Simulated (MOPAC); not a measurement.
# PM6-ORG run of Na2 (SMILES [Na][Na])

Aim: the vertical ionisation energy of Na2 at PM6-ORG, from 2 runs. 

The results are computed with MOPAC 23.2.5.

27 further runs of the same task are left out: 1 that didn't finish, 26 set aside as unsound or not needed.

**What is known from experiment.**

The values below are for gas-phase disodium and come from reference works.

The adiabatic ionisation energy from ZEKE spectroscopy is 39477.9 ± 1 cm⁻¹ [1]. First ionisation energies of 4.894 ± 0.003 eV [3] and 472 kJ/mol [2] agree with it within their precision. The ZEKE value connects the lowest vibrational levels of molecule and ion. Because the ion has the softer bond, it lies roughly 20 cm⁻¹ below the difference between the two potential minima. A vertical ionisation energy, computed at the neutral geometry, is a different quantity and comes out higher, since the bond lengthens markedly on ionisation.

The equilibrium bond length is 3.0789 Å from UV spectroscopy [6], and another compilation gives 3.08 Å [4]. An old compilation from 1935 has 3.07 Å, from band spectra [5]. These distances refer to the minimum of the potential curve and can be compared directly with an optimised geometry.

The harmonic stretching constant is given as 159.1 cm⁻¹ [4] and, in a 1950 compilation, as 159.23 cm⁻¹ [8]. Both compare with a computed harmonic frequency, not with the observed fundamental.

The spectroscopic dissociation energy from the ground vibrational level, D₀, is 5943 cm⁻¹ [7]. A calculated well depth should exceed it by the zero-point energy, about 80 cm⁻¹. A value of 0.731 eV [4] is lower than this D₀ by about 0.006 eV. The compiled 75 kJ/mol [2] is doubtful as a benchmark, being higher than even the well depth implied by the spectroscopic value.

The average ground-state polarizability is listed as 30 × 10⁻²⁴ cm³ [9]. This is an old value and too low; the usual one is near 40 × 10⁻²⁴ cm³.

Sources

[1] a printed reference work, on ZEKE spectroscopy and molecular ionization potentials
[2] a printed reference work, on bond dissociation and ionization energies of small molecules
[3] a printed reference work, on ionisation energies of gas-phase atoms and small molecules
[4] a printed reference work, on atomic polarizabilities and spectroscopic constants of diatomic molecules
[5] a printed reference work, on interatomic potentials and constants of diatomic molecules
[6] a printed reference work, on gas-phase molecular structures of inorganic molecules
[7] a printed reference work, on spectroscopic constants of ground-state diatomic molecules
[8] a printed reference work, on vibrational spectra and constants of diatomic molecules
[9] a printed reference work, on average electric dipole polarizabilities of molecules

The runs below aren't set against these values.

### 1 The structure to begin with

The species is Na2 (2 atoms), meant as a singlet with charge 0. As SMILES, `[Na][Na]`. The shape was relaxed beforehand at PM6-ORG.

Bond lengths: Na1–Na2 2.821 Å.

### 2 Vibrational wavenumbers at PM6-ORG

mol.mop

```
PM6-ORG FORCE SINGLET THERMO AUX(PRECISION=9) THREADS=1


Na    -0.008829 +1    -0.000538 +1    -0.044675 +1
Na     0.000441 +1     0.007176 +1     2.776441 +1
```

The run is started by

```bash
$ mopac mol.mop
```

mol.out:

```text
MOPAC v23.2.5
PM6-ORG CALCULATION RESULTS

 *  PM6-ORG    - The PM6-ORG Hamiltonian to be used
 *  SINGLET    - SPIN STATE DEFINED AS A SINGLET
 *  FORCE      - FORCE CALCULATION SPECIFIED
 *  THREADS=1  - MULTI-THREADING NOT USED
 *  AUX        - OUTPUT AUXILIARY INFORMATION
 *  THERMO     - THERMODYNAMIC QUANTITIES TO BE CALCULATED
PM6-ORG FORCE SINGLET THERMO AUX(PRECISION=9) THREADS=1

   ATOM   CHEMICAL          X               Y               Z
  NUMBER   SYMBOL      (ANGSTROMS)     (ANGSTROMS)     (ANGSTROMS)

     1      Na         -0.00882900  *  -0.00053800  *  -0.04467500  *
     2      Na          0.00044100  *   0.00717600  *   2.77644100  *

          CARTESIAN COORDINATES

    NO.       ATOM           X           Y           Z

     1        Na         -0.0088     -0.0005     -0.0447
     2        Na          0.0004      0.0072      2.7764

           Empirical Formula: Na2  =     2 atoms

      MOLECULAR POINT GROUP   :   D*h

 SINGLET STATE CALCULATION

      RHF CALCULATION, NO. OF DOUBLY OCCUPIED LEVELS = 1

          HEAT OF FORMATION =      43.613749 KCALS/MOLE

          CARTESIAN COORDINATE DERIVATIVES

   NUMBER  ATOM         X            Y            Z

     1      Na      0.001885     0.000000     0.000000
     2      Na     -0.001885     0.000000     0.000000

 DIPOLE           X         Y         Z       TOTAL
 POINT-CHG.     0.000     0.000     0.000     0.000
 HYBRID        -0.000     0.000     0.000     0.000
 SUM            0.000     0.000     0.000     0.000

          GRADIENT NORM =   0.00267

          MOLECULAR WEIGHT =   45.98

          ROTATIONAL CONSTANTS IN CM(-1)

          A =    0.00000000   B =    0.18426466   C =    0.18426466

           PRINCIPAL MOMENTS OF INERTIA IN UNITS OF 10**(-40)*GRAM-CM**2

          A =        0.0000   B =      151.9160   C =      151.9160

          ORIENTATION OF MOLECULE IN FORCE CALCULATION

    NO.       ATOM         X         Y         Z

     1         Na      -1.4106    0.0000    0.0000
     2         Na       1.4106    0.0000    0.0000

    FIRST DERIVATIVES WILL BE USED IN THE CALCULATION OF SECOND DERIVATIVES

          ESTIMATED TIME TO COMPLETE CALCULATION =        0.00 SECONDS

    FOR POINT-GROUP D*h  THERE ARE 120 UNIQUE SYMMETRY FUNCTIONS.

 STEP:   1 TIME =     0.00 SECS, INTEGRAL =      0.00 TIME LEFT: 172800.00
 STEP:   2 TIME =     0.00 SECS, INTEGRAL =      0.00 TIME LEFT: 172800.00
 STEP:   3 TIME =     0.00 SECS, INTEGRAL =      0.00 TIME LEFT: 172800.00
 STEP:   4                       INTEGRAL =      0.00 TIME LEFT: 172800.00
 STEP:   5                       INTEGRAL =      0.00 TIME LEFT: 172800.00
 STEP:   6                       INTEGRAL =      0.00 TIME LEFT: 172800.00

(To convert to Hartree/Bohr^2, multiply by (10^(-21) x N x a0^2)/(4.184 x 627.51) =  0.0642)

           FORCE MATRIX IN MILLIDYNES/ANGSTROM

                 Na  1      Na  2
 ------------------------------
    Na    1   0.229872
    Na    2   0.229873   0.229872

          HEAT OF FORMATION =      43.613749 KCALS/MOLE

          ZERO POINT ENERGY       0.263 KCAL/MOL

           NORMAL COORDINATE ANALYSIS (Total motion = 1 Angstrom)

   Root No.       1

                 1 Sig

                 184.2

           1    0.5000
           2    0.0000
           3    0.0000
           4   -0.5000
           5   -0.0000
           6    0.0000

           MASS-WEIGHTED COORDINATE ANALYSIS (NORMAL COORDINATES)

   Root No.       1

                 1 Sig

                 184.2

           1    0.7071
           2    0.0000
           3    0.0000
           4   -0.7071
           5   -0.0000
           6    0.0000

          DESCRIPTION OF VIBRATIONS

 VIBRATION          1    1Sig        ATOM PAIR     ENERGY CONTRIBUTION    RADIAL
 FREQUENCY           184.23         Na1 -- Na2        +100.0% (100.0%)    100.0%
 TRANSITION DIPOLE   0.0000
 TRAVEL (Ang.)       0.1784
 REDUCED MASS       11.4949
 EFFECTIVE MASS     22.9898
 FORCE CONSTANT      0.2299

      SYMMETRY NUMBER FOR POINT-GROUP D*h =  2

          SYSTEM IS A GROUND STATE

          MOLECULE IS LINEAR

          THERE ARE  1 GENUINE VIBRATIONS IN THIS SYSTEM
          THIS THERMODYNAMICS CALCULATION IS LIMITED TO
          MOLECULES WHICH HAVE NO INTERNAL ROTATIONS

                    CALCULATED THERMODYNAMIC PROPERTIES
                                          *
   TEMP. (K)   PARTITION FUNCTION   H.O.F.    ENTHALPY  HEAT CAPACITY ENTROPY
                                   KCAL/MOL   CAL/MOLE    CAL/K/MOL  CAL/K/MOL

 298.00  VIB.     0.1697D+01                   367.3534     1.8612     2.2842
         ROT.     0.5620D+03                   592.1869     1.9872    14.5693
         INT.     0.9540D+03                   959.5402     3.8484    16.8534
         TRA.     0.3014D+27                  1480.4672     4.9680    37.3997
         TOT.                       43.614    2440.0074     8.8164    54.2532

 200.00  VIB.     0.1362D+01                   190.6097     1.7202     1.5668
         ROT.     0.3772D+03                   397.4409     1.9872    13.7768
         INT.     0.5137D+03                   588.0505     3.7074    15.3436
         TRA.     0.1657D+27                   993.6021     4.9680    35.4186
         TOT.                       42.755    1581.6527     8.6754    50.7622

 210.00  VIB.     0.1395D+01                   207.9288     1.7431     1.6513
         ROT.     0.3961D+03                   417.3129     1.9872    13.8738
         INT.     0.5524D+03                   625.2417     3.7303    15.5251
         TRA.     0.1783D+27                  1043.2822     4.9680    35.6610
         TOT.                       42.842    1668.5239     8.6983    51.1861

 220.00  VIB.     0.1428D+01                   225.4630     1.7633     1.7329
         ROT.     0.4149D+03                   437.1849     1.9872    13.9662
         INT.     0.5925D+03                   662.6479     3.7505    15.6991
         TRA.     0.1912D+27                  1092.9623     4.9680    35.8921
         TOT.                       42.929    1755.6103     8.7185    51.5912

 230.00  VIB.     0.1462D+01                   243.1869     1.7811     1.8116
         ROT.     0.4338D+03                   457.0570     1.9872    14.0545
         INT.     0.6340D+03                   700.2439     3.7683    15.8662
         TRA.     0.2044D+27                  1142.6424     4.9680    36.1130
         TOT.                       43.017    1842.8863     8.7363    51.9791

 240.00  VIB.     0.1496D+01                   261.0788     1.7970     1.8878
         ROT.     0.4526D+03                   476.9290     1.9872    14.1391
         INT.     0.6770D+03                   738.0079     3.7842    16.0269
         TRA.     0.2179D+27                  1192.3226     4.9680    36.3244
         TOT.                       43.104    1930.3304     8.7522    52.3513

 250.00  VIB.     0.1530D+01                   279.1202     1.8111     1.9614
         ROT.     0.4715D+03                   496.8011     1.9872    14.2202
         INT.     0.7213D+03                   775.9213     3.7983    16.1817
         TRA.     0.2316D+27                  1242.0027     4.9680    36.5272
         TOT.                       43.192    2017.9239     8.7663    52.7089

 260.00  VIB.     0.1564D+01                   297.2950     1.8237     2.0327
         ROT.     0.4904D+03                   516.6731     1.9872    14.2982
         INT.     0.7671D+03                   813.9681     3.8109    16.3309
         TRA.     0.2456D+27                  1291.6828     4.9680    36.7220
         TOT.                       43.279    2105.6509     8.7789    53.0529

 270.00  VIB.     0.1599D+01                   315.5894     1.8350     2.1018
         ROT.     0.5092D+03                   536.5451     1.9872    14.3732
         INT.     0.8143D+03                   852.1345     3.8222    16.4749
         TRA.     0.2600D+27                  1341.3629     4.9680    36.9095
         TOT.                       43.367    2193.4974     8.7902    53.3845

 280.00  VIB.     0.1634D+01                   333.9913     1.8452     2.1687
         ROT.     0.5281D+03                   556.4172     1.9872    14.4454
         INT.     0.8629D+03                   890.4085     3.8324    16.6141
         TRA.     0.2745D+27                  1391.0430     4.9680    37.0902
         TOT.                       43.455    2281.4515     8.8004    53.7044

 290.00  VIB.     0.1669D+01                   352.4904     1.8544     2.2336
         ROT.     0.5469D+03                   576.2892     1.9872    14.5152
         INT.     0.9129D+03                   928.7797     3.8417    16.7488
         TRA.     0.2894D+27                  1440.7231     4.9680    37.2646
         TOT.                       43.543    2369.5027     8.8097    54.0133

 300.00  VIB.     0.1704D+01                   371.0774     1.8628     2.2966
         ROT.     0.5658D+03                   596.1613     1.9872    14.5826
         INT.     0.9644D+03                   967.2387     3.8500    16.8792
         TRA.     0.3045D+27                  1490.4032     4.9680    37.4330
         TOT.                       43.631    2457.6419     8.8180    54.3121

 310.00  VIB.     0.1740D+01                   389.7442     1.8704     2.3578
         ROT.     0.5847D+03                   616.0333     1.9872    14.6477
         INT.     0.1017D+04                  1005.7776     3.8576    17.0055
         TRA.     0.3198D+27                  1540.0833     4.9680    37.5959
         TOT.                       43.720    2545.8609     8.8256    54.6014

 320.00  VIB.     0.1775D+01                   408.4838     1.8774     2.4173
         ROT.     0.6035D+03                   635.9054     1.9872    14.7108
         INT.     0.1072D+04                  1044.3891     3.8646    17.1281
         TRA.     0.3354D+27                  1589.7634     4.9680    37.7536
         TOT.                       43.808    2634.1525     8.8326    54.8817

 330.00  VIB.     0.1811D+01                   427.2897     1.8837     2.4752
         ROT.     0.6224D+03                   655.7774     1.9872    14.7720
         INT.     0.1127D+04                  1083.0671     3.8709    17.2471
         TRA.     0.3513D+27                  1639.4435     4.9680    37.9065
         TOT.                       43.896    2722.5106     8.8389    55.1536

 340.00  VIB.     0.1847D+01                   446.1564     1.8895     2.5315
         ROT.     0.6412D+03                   675.6494     1.9872    14.8313
         INT.     0.1184D+04                  1121.8059     3.8767    17.3628
         TRA.     0.3673D+27                  1689.1236     4.9680    38.0548
         TOT.                       43.985    2810.9295     8.8448    55.4176

 350.00  VIB.     0.1883D+01                   465.0789     1.8949     2.5864
         ROT.     0.6601D+03                   695.5215     1.9872    14.8889
         INT.     0.1243D+04                  1160.6004     3.8821    17.4752
         TRA.     0.3837D+27                  1738.8037     4.9680    38.1988
         TOT.                       44.073    2899.4041     8.8501    55.6740

 360.00  VIB.     0.1919D+01                   484.0527     1.8998     2.6398
         ROT.     0.6789D+03                   715.3935     1.9872    14.9449
         INT.     0.1303D+04                  1199.4463     3.8870    17.5847
         TRA.     0.4002D+27                  1788.4838     4.9680    38.3388
         TOT.                       44.162    2987.9301     8.8550    55.9234

 370.00  VIB.     0.1955D+01                   503.0738     1.9044     2.6919
         ROT.     0.6978D+03                   735.2656     1.9872    14.9993
         INT.     0.1364D+04                  1238.3394     3.8916    17.6912
         TRA.     0.4170D+27                  1838.1639     4.9680    38.4749
         TOT.                       44.250    3076.5033     8.8596    56.1661

 380.00  VIB.     0.1991D+01                   522.1386     1.9086     2.7428
         ROT.     0.7167D+03                   755.1376     1.9872    15.0523
         INT.     0.1427D+04                  1277.2762     3.8958    17.7951
         TRA.     0.4340D+27                  1887.8440     4.9680    38.6074
         TOT.                       44.339    3165.1203     8.8638    56.4024

 390.00  VIB.     0.2028D+01                   541.2438     1.9124     2.7924
         ROT.     0.7355D+03                   775.0097     1.9872    15.1039
         INT.     0.1491D+04                  1316.2535     3.8996    17.8963
         TRA.     0.4513D+27                  1937.5242     4.9680    38.7364
         TOT.                       44.428    3253.7776     8.8677    56.6327

 400.00  VIB.     0.2064D+01                   560.3865     1.9161     2.8409
         ROT.     0.7544D+03                   794.8817     1.9872    15.1542
         INT.     0.1557D+04                  1355.2682     3.9033    17.9951
         TRA.     0.4687D+27                  1987.2043     4.9680    38.8622
         TOT.                       44.516    3342.4724     8.8713    56.8573

   *: NOTE: HEATS OF FORMATION ARE RELATIVE TO THE
            ELEMENTS IN THEIR STANDARD STATE AT 298K
              (=  Standard Enthalpy of Formation).

            Hvib:  Zero-point energy is not included.
                   frequencies of less than zero cm-1 are not included.
            Hrot = (3/2)RT
            Htra = (3/2)RT + pV = (5/2)RT

            Heat capacity is Cp, not Cv

           FORCE CONSTANT IN CARTESIAN COORDINATES (Millidynes/A)

    ATOM   CHEMICAL       X               Y               Z
   NUMBER   SYMBOL  FORCE CONSTANT  FORCE CONSTANT  FORCE CONSTANT

      1      Na        0.229871        0.000473        0.000473
      2      Na        0.229871        0.000473        0.000473

 *                    *
 * JOB ENDED NORMALLY *
 *                    *

 TOTAL JOB TIME:             0.02 SECONDS

 == MOPAC DONE ==
```

Run time: 0.04 s. Hardware: 1 thread of AMD EPYC 9R45 (Zen 5), shared host.

### 3 The doublet cation: a single-point energy at PM6-ORG

run.mop

```
pm6-org 1scf disp doublet uhf charge=1 threads=1 aux(precision=6)
Na2

Na    -0.008829 1    -0.000538 1    -0.044675 1
Na     0.000441 1     0.007176 1     2.776441 1
```

The run is started by

```bash
$ mopac run.mop
```

run.out:

```text
MOPAC v23.2.5
PM6-ORG CALCULATION RESULTS

 *  PM6-ORG    - The PM6-ORG Hamiltonian to be used
 *  DOUBLET    - SPIN STATE DEFINED AS A DOUBLET
 *  UHF        - UNRESTRICTED HARTREE-FOCK CALCULATION
 *
 *
 *
 *                 CHARGE ON SYSTEM = +1
 *
 *
 *
 *  1SCF       - DO 1 SCF AND THEN STOP
 *  THREADS=1  - MULTI-THREADING NOT USED
 *  AUX        - OUTPUT AUXILIARY INFORMATION
 *  DISP       - PRINT DISPERSION AND HYDROGEN BOND ENERGIES
pm6-org 1scf disp doublet uhf charge=1 threads=1 aux(precision=6)
 Na2

   ATOM   CHEMICAL          X               Y               Z
  NUMBER   SYMBOL      (ANGSTROMS)     (ANGSTROMS)     (ANGSTROMS)

     1      Na         -0.00882900  *  -0.00053800  *  -0.04467500  *
     2      Na          0.00044100  *   0.00717600  *   2.77644100  *

          CARTESIAN COORDINATES

    NO.       ATOM           X           Y           Z

     1        Na         -0.0088     -0.0005     -0.0447
     2        Na          0.0004      0.0072      2.7764

           Empirical Formula: Na2  =     2 atoms

      MOLECULAR POINT GROUP   :   D*h

 DOUBLET STATE CALCULATION

          UHF CALCULATION, NO. OF ALPHA ELECTRONS =    1
                           NO. OF BETA  ELECTRONS =    0

 -------------------------------------------------------------------------------
 pm6-org 1scf disp doublet uhf charge=1 threads=1 aux(precision=6)
 Na2

     1SCF WAS SPECIFIED, SO BFGS WAS NOT USED
     SCF FIELD WAS ACHIEVED

                              PM6-ORG CALCULATION

          FINAL HEAT OF FORMATION =        130.36554 KCAL/MOL =     545.44942 KJ/MOL

          TOTAL ENERGY            =       -145.83168 KCAL/MOL = ELECTRONIC ENERGY + CORE-CORE REPULSION
          ENERGY OF ATOMS         =        279.67940 KCAL/MOL
                              SUM =        133.84772 KCAL/MOL
          DISPERSION ENERGY       =         -3.48218 KCAL/MOL
                              SUM =        130.36554 KCAL/MOL = FINAL HEAT OF FORMATION

          TOTAL ENERGY            =         -6.32386 EV
          ELECTRONIC ENERGY       =        -10.99735 EV
          CORE-CORE REPULSION     =          4.67349 EV
          COSMO AREA              =        134.84 SQUARE ANGSTROMS
          COSMO VOLUME            =        136.54 CUBIC ANGSTROMS

          IONIZATION POTENTIAL    =         10.997347 EV
          ALPHA SOMO LUMO (EV)    =        -10.997 -4.121
          NO. OF ALPHA ELECTRONS  =          1
          NO. OF BETA  ELECTRONS  =          0
          MOLECULAR WEIGHT        =         45.9795         POINT GROUP:  D*h

          MOLECULAR DIMENSIONS (Angstroms)

            Atom       Atom       Distance
           Na     2   Na     1     2.82114
           Na     2   Na     1     0.00000
           Na     1   Na     2     0.00000

          SCF CALCULATIONS        =          1

          WALL-CLOCK TIME         =      0.008 SECONDS
          COMPUTATION TIME        =      0.008 SECONDS

   ATOM   CHEMICAL          X               Y               Z
  NUMBER   SYMBOL      (ANGSTROMS)     (ANGSTROMS)     (ANGSTROMS)

     1      Na         -0.00882900  *  -0.00053800  *  -0.04467500  *
     2      Na          0.00044100  *   0.00717600  *   2.77644100  *

                             CARTESIAN COORDINATES

   1   Na       -0.008829000    -0.000538000    -0.044675000
   2   Na        0.000441000     0.007176000     2.776441000

           Empirical Formula: Na2  =     2 atoms

      MOLECULAR POINT GROUP   :   D*h

          ALPHA EIGENVALUES
 -10.99735  -4.12111  -2.02785  -2.02785  -2.02754   0.44500   2.79413   2.79413

           BETA EIGENVALUES
  -4.00568  -3.64247  -1.49147  -1.49147  -1.07399   2.29781   2.89945   2.89945

              NET ATOMIC CHARGES AND DIPOLE CONTRIBUTIONS

  ATOM NO.   TYPE          CHARGE      No. of ELECS.   s-Pop       p-Pop
    1         Na           0.500000        0.5000     0.28117     0.21883
    2         Na           0.500000        0.5000     0.28117     0.21883
 DIPOLE           X         Y         Z       TOTAL
 POINT-CHG.     0.000     0.000     0.000     0.000
 HYBRID        -0.000    -0.000    -0.000     0.000
 SUM            0.000     0.000     0.000     0.000

          ATOMIC ORBITAL ELECTRON POPULATIONS

     Atom    s        px        py        pz
    1 Na   0.28117   0.00000   0.00000   0.21883
    2 Na   0.28117   0.00000   0.00000   0.21883

                    (SZ)    =    0.500000
                    (S**2)  =    0.750000

          ATOMIC ORBITAL SPIN POPULATIONS

    Atom   Total    s     px     py     pz
         Atomic
    1 Na  0.5000  0.281  0.000  0.000  0.219
    2 Na  0.5000  0.281  0.000  0.000  0.219

 *                    *
 * JOB ENDED NORMALLY *
 *                    *

 TOTAL JOB TIME:             0.02 SECONDS

 == MOPAC DONE ==
```

Run time: 0.04 s. Hardware: 1 thread of AMD EPYC 9R45 (Zen 5), shared host.

### 4 Summary of results

Level: PM6-ORG.

```
                                          quantity           value
                 run 2, PM6-ORG: heat of formation   43.6 kcal/mol
               run 2, PM6-ORG: harmonic wavenumber        184 cm⁻¹
                 run 2, PM6-ORG: zero-point energy      1.1 kJ/mol
                      doublet cation: total energy     -0.23240 Eh
        doublet cation: HOMO energy (over α and β)       -11.00 eV
                 doublet cation: dispersion energy   -14.57 kJ/mol
                 doublet cation: heat of formation  130.4 kcal/mol
                              doublet cation: ⟨S²⟩           0.750
vertical ionisation energy (to the doublet cation)        3.762 eV
```

**Reading.** The vertical ionisation energy comes to 3.76 eV (87 kcal/mol). The one mode (run 2, PM6-ORG) is real, so the shape is a minimum at this level.
